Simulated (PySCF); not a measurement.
# A PySCF job on doublet P2

Wanted: a geometry optimisation of P2.

The results are computed with PySCF 2.14.0.

4 further runs of the same task are left out: 1 that didn't finish, 3 set aside as unsound or not needed.

**Experimental background.**

Diphosphorus, P₂: measured properties of the free molecule

All the values here are for P₂ in the gas and are taken from reference works.

Spectroscopy gives the geometry and the vibration of the molecule in its electronic ground state, X ¹Σg⁺. Ultraviolet spectroscopy puts the equilibrium P–P distance at 1.8931 Å [8]. Other compiled equilibrium distances are 1.8939 Å [5] and 1.89 Å [7], so the two more closely quoted lengths differ by 0.0008 Å. The harmonic vibrational constant ωₑ is given as 780.89 cm⁻¹ [5] and 780.8 cm⁻¹ [7]. Both are harmonic constants, to be compared with a calculated harmonic frequency; the observed fundamental lies a few cm⁻¹ lower because the bond is anharmonic.

Ionisation of the neutral molecule requires 10.53 eV [9] or 10.56 eV [7], a difference of 0.03 eV.

For dissociation into two phosphorus atoms, the energy D₀ of the ground state is 5.031 eV [5]. A second compilation gives a dissociation energy of 5.03 eV [6], and a third gives a P–P bond energy of 117 kcal/mol [4], or about 5.1 eV. D₀ is counted from the lowest vibrational level, so the well depth from a static calculation has to be reduced by the zero-point energy, about 0.05 eV, before the two are compared.

Thermochemical data give the enthalpy of formation of the gas from white phosphorus. The compiled values are 144.0 ± 2 kJ/mol at 298.15 K [3] and 143.65 ± 2.1 kJ/mol [1], which agree well within their uncertainties. An older value, 33.82 kcal/mol at 298.15 K [2], is lower by roughly 2 kJ/mol. White phosphorus is not the most stable form of the element, and a calculation that takes black phosphorus as its reference should give a larger enthalpy of formation.

Sources

[1] a printed reference work, on standard thermodynamic properties of minerals and elements
[2] a printed reference work, on heats and free energies of formation of compounds
[3] a printed reference work, on standard thermochemical values of elements and compounds
[4] a printed reference work, on lone pairs, electronegativity and diatomic bond energies
[5] a printed reference work, on spectroscopic constants of diatomic molecules
[6] a printed reference work, on electron affinities and diatomic molecule dissociation energies
[7] a printed reference work, on atomic polarizabilities and spectroscopic constants of diatomic molecules
[8] a printed reference work, on gas-phase molecular structures of inorganic molecules
[9] a printed reference work, on ionic radii, ionisation potentials and electron affinities

The runs below aren't set against these values.

**1. Starting point**

The species is P2 (2 atoms), meant as a doublet with charge 0. SMILES of the parent species: `P#P`. All atoms were displaced at random from a relaxed shape. That shape belongs to the parent species and isn't relaxed for this state. The run starts from this shape.

Bond lengths: P1–P2 2.051 Å.

**2. The input as written**

Contents of input.py:

```python
from pyscf import gto, scf
from pyscf import df
from pyscf.geomopt.geometric_solver import kernel as optimise

mol = gto.M(
    atom='''
P   -0.060886  -0.049052  -0.017911
P    0.041028   0.058429   2.027239
''',
    verbose=3,
    max_memory=1860,
    basis='cc-pcvdz',
    spin=1,
)

mf = scf.RHF(mol)
mf = mf.density_fit(auxbasis=df.aug_etb(mol, beta=2.0))
converged, mol_eq = optimise(mf, maxsteps=30, convergence_set='GAU_LOOSE')
print('converged:', converged)
print(mol_eq.tostring())

mf.reset(mol_eq)
mol = mol_eq
mf.kernel()
energy = mf.e_tot
print('Final energy', energy)
dip = mf.dip_moment()
pop, q = mf.mulliken_pop()
```

Command:

```
OMP_NUM_THREADS=1 python input.py
```

Standard output:

```text
RuntimeError: Electron number 30 and spin 1 are not consistent
Note mol.spin = 2S = Nalpha - Nbeta, not 2S+1
```

Wall time 0.87 s (1 thread of Arm Neoverse V1, shared host); peak memory 0.12 GiB.

**3. What went wrong**

The program refused the input.

The telling line is `RuntimeError: Electron number 30 and spin 1 are not consistent`. What is wrong: the electron count doesn't fit the spin or reference typed: an even count needs an odd multiplicity, an odd count an even one. To mend it: multiplicity 1 in place of 2.
